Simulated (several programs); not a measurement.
**Many methods on one cell: SiC (zincblende)**

Measured values to be reproduced:
- band gap: 2.36 eV (band gap at room temperature; 300 K; indirect gap; a printed reference work on silicon carbide polytypes structure and band gap)
- bulk modulus: 224 GPa (bulk modulus B0; a printed reference work on screened hybrid functionals for group IV semiconductors)
- volume: 10.36 Å³ an atom (from the lattice constants; cubic lattice constant; 300 K; a printed reference work on basic parameters of silicon carbide polytypes)

SiC built on the zincblende prototype, relaxed with r2SCAN in the unnamed code, was computed with several methods. The symmetry is F-43m (No. 216, cubic); a = 4.356 Å in the conventional setting, 10.33 Å³ an atom. Around Si lie 4 C at 1.89 Å; around C lie 4 Si at 1.89 Å. (Simulation; spin polarisation is off.)

Space group F-43m (No. 216). a = 4.356 Å, b = 4.356 Å, c = 4.356 Å, α = 90.00°, β = 90.00°, γ = 90.00°
```tsv
atom	site	symmetry	x	y	z
Si	4a	-43m	0.0000	0.0000	0.0000
C	4d	-43m	0.2500	0.2500	0.7500
```

Gaps and times are for a single point on this cell; volume and bulk modulus come from each method's own relaxation or energy curve at fixed shape. Times are rough, from shared hosts (Arm Neoverse N1; Arm Neoverse V1; Intel Xeon 6975P-C), and each method has its own mesh and cell size. A star marks a curve whose lowest point is an end point. PM6 (MOPAC), PM7 (MOPAC), GFN1-xTB (tblite), GFN2-xTB (tblite) treat a cluster of cells at its zone centre, which samples few k points: where these miss a band edge, the gap comes out too large for that reason alone. Gaps from k meshes are read at a limited set of points (mesh, symmetry points, PBE's band edges), so each method's own least gap may be somewhat smaller. Force fields have no electrons; where one was fitted to this phase, its volume and modulus reflect the fit. xTB and the PM methods were fitted mostly to molecules, and can miss a solid's gap by electronvolts. Minimal bases can be far off for gaps. Times of the plane-wave ladder aren't listed, since it ran on unlike processors and cards. GLLB-SC's gap includes the derivative discontinuity. G0W0 is at finite bands, cutoff and mesh. d marks a direct gap, i an indirect one (no mark: not told apart), a dash a value that wasn't computed or didn't pass its checks.

```tsv
method	kind	gap (eV)	own volume (Å³/atom)	bulk modulus (GPa)	atoms computed	processor time
PBEsol	semilocal	–	10.34	–	2	–
SiC_Erhart-Albe.tersoff (LAMMPS)	force field	–	10.36	224	2	–
SiC.vashishta (LAMMPS)	force field	–	10.35	225	2	–
SiCGe.tersoff (LAMMPS)	force field	–	10.09	–	2	–
light PBE (260 eV and a coarse mesh)	light plane-wave	1.25 i	–	–	2	0.47 s
non-self-consistent DFTB (CP2K)	tight binding	7.57 d	–	–	2	–
PBE	semilocal	1.36 i	10.50	212	2	–
LDA	semilocal	1.32 i	10.14	–	2	–
GFN1-xTB (tblite)	tight binding	1.85	11.28*	204*	cluster	–
r2SCAN	semilocal	1.71 i	10.33	227	2	–
GLLB-SC (GPAW)	model potential	2.50	–	–	2	–
PBE/single zeta (GPAW)	small basis	3.17 i	–	–	2	–
GFN2-xTB (tblite)	tight binding	2.38	10.52	238	cluster	–
PBE/SZV (CP2K)	small basis	5.82 i	11.26*	198*	2	–
PM7 (MOPAC)	semi-empirical	7.79	11.14	342	cluster	–
G0W0@LDA (140 eV screening cutoff)	many-body	2.17	–	–	2	–
G0W0@PBE (260 eV screening cutoff)	many-body	2.30	–	–	2	–
G0W0@r2SCAN (180 eV screening cutoff)	many-body	2.39	–	–	2	–
PM6 (MOPAC)	semi-empirical	11.22	–	–	cluster	–
PBE/DZVP (CP2K)	small basis	1.41 i	10.46	213	2	–
G0W0@HSE06 (180 eV screening cutoff)	many-body	2.61	–	–	2	–
G0W0@PBE0 (180 eV screening cutoff)	many-body	2.76	–	–	2	–
PBE0	hybrid	2.95 i	–	–	2	–
HSE06	hybrid	2.23 i	10.28	–	2	–
DDH-PBE0	hybrid	2.26 i	–	–	2	–
Hartree-Fock	exact exchange	8.66 i	–	–	2	–
r2SCANh	hybrid	2.29 i	–	–	2	–
```

Against HSE06 (2.23 eV) and with closed or daggered gaps left aside, the nearest gap at the points sampled is that of DDH-PBE0 (+0.03 eV) and the farthest that of PM6 (MOPAC) (+8.99 eV). HSE06 is only a yardstick of convenience, and nearness to it can be luck.

Volumes against r2SCAN's: PBEsol +0.1 %, SiC_Erhart-Albe.tersoff (LAMMPS) +0.2 %, SiC.vashishta (LAMMPS) +0.1 %, SiCGe.tersoff (LAMMPS) -2.4 %, PBE +1.6 %, LDA -1.9 %, GFN2-xTB (tblite) +1.8 %, PM7 (MOPAC) +7.8 %, PBE/DZVP (CP2K) +1.2 %, HSE06 -0.5 %.

Comparison with experiment:
- Band gap, measured 2.36 eV: light PBE (260 eV and a coarse mesh) -1.11 eV, non-self-consistent DFTB (CP2K) +5.21 eV, PBE -1.00 eV, LDA -1.04 eV, GFN1-xTB (tblite) -0.51 eV, r2SCAN -0.65 eV, GLLB-SC (GPAW) +0.14 eV, PBE/single zeta (GPAW) +0.81 eV, GFN2-xTB (tblite) +0.02 eV, PBE/SZV (CP2K) +3.46 eV, PM7 (MOPAC) +5.44 eV, G0W0@LDA (140 eV screening cutoff) -0.19 eV, G0W0@PBE (260 eV screening cutoff) -0.06 eV, G0W0@r2SCAN (180 eV screening cutoff) +0.03 eV, PM6 (MOPAC) +8.86 eV, PBE/DZVP (CP2K) -0.95 eV, G0W0@HSE06 (180 eV screening cutoff) +0.25 eV, G0W0@PBE0 (180 eV screening cutoff) +0.40 eV, PBE0 +0.59 eV, HSE06 -0.13 eV, DDH-PBE0 -0.10 eV, Hartree-Fock +6.30 eV, r2SCANh -0.07 eV.
- Bulk modulus, measured 224 GPa: SiC_Erhart-Albe.tersoff (LAMMPS) 0.0 %, SiC.vashishta (LAMMPS) +0.6 %, PBE -5.2 %, r2SCAN +1.4 %, GFN2-xTB (tblite) +6.2 %, PM7 (MOPAC) +52.7 %, PBE/DZVP (CP2K) -4.9 %.
- Volume, measured 10.36 Å³ an atom: PBEsol -0.2 %, SiC_Erhart-Albe.tersoff (LAMMPS) 0.0 %, SiC.vashishta (LAMMPS) -0.1 %, SiCGe.tersoff (LAMMPS) -2.6 %, PBE +1.4 %, LDA -2.1 %, r2SCAN -0.2 %, GFN2-xTB (tblite) +1.5 %, PM7 (MOPAC) +7.5 %, PBE/DZVP (CP2K) +0.9 %, HSE06 -0.7 %.
The calculations are for a static lattice; samples hold vibrations, temperature and, in optical gaps, excitons. A measured value is shown where most reports agree with it, and only for the quantities listed.
